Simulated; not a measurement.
# InAs: the cost of one run

Method: DFT LDA, scalar-relativistic, plane waves, PAW.

## (1) The system as given

The structure is cubic, space group F-43m (No. 216). The conventional cell has a = 6.058 Å, b = 6.058 Å, c = 6.058 Å, α = 90.00°, β = 90.00°, γ = 90.00°. In (site symmetry -43m) has 4 As at 2.62 Å in its first shell of neighbours. As (site symmetry -43m) is surrounded by 4 In at 2.62 Å.

As a file:

```
CELL_PARAMETERS angstrom
4.28387 0.00000 0.00000
-2.14194 3.70994 0.00000
0.00000 0.00000 10.49328
ATOMIC_POSITIONS crystal
In 0.00000 0.00000 0.00000
As 0.00000 0.00000 0.25000
In 0.66667 0.33333 0.33333
As 0.66667 0.33333 0.58333
In 0.33333 0.66667 0.66667
As 0.33333 0.66667 0.91667
```

## (2) Relaxing cell and atoms: InAs, no spin

input.yaml reads:

```yaml
crystal:
  lattice:
    - [4.28387, 0.0, 0.0]
    - [-2.141935, 3.70994, 0.0]
    - [0.0, 0.0, 10.49328]
  atoms:
    - { symbol: In, position: [0.0, 0.0, 0.0] }
    - { symbol: As, position: [0.0, 0.0, 0.25] }
    - { symbol: In, position: [0.666667, 0.333333, 0.333333] }
    - { symbol: As, position: [0.666667, 0.333333, 0.583333] }
    - { symbol: In, position: [0.333333, 0.666667, 0.666667] }
    - { symbol: As, position: [0.333333, 0.666667, 0.916667] }
scf:
  occupations: { method: gaussian, width: 0.02 }
output:
  forces: true
  stress: true
hamiltonian:
  xc: lda
kpoints:
  mp_grid: { grid: [10, 10, 4] }
relax:
  f_tol: 0.004
  cell: { stress_tol: 0.03 }
```

Started as:

```
$ dft run input.yaml --threads 8 --pin off --max-ram 12288MiB --backend cpu --events-out ev --progress --plain --runs-dir out
```

Q: Estimate wall time and peak memory on 8 threads of Intel Xeon Platinum 8488C (Sapphire Rapids), shared host.

About 16 s, with a peak of 0.81 GiB.
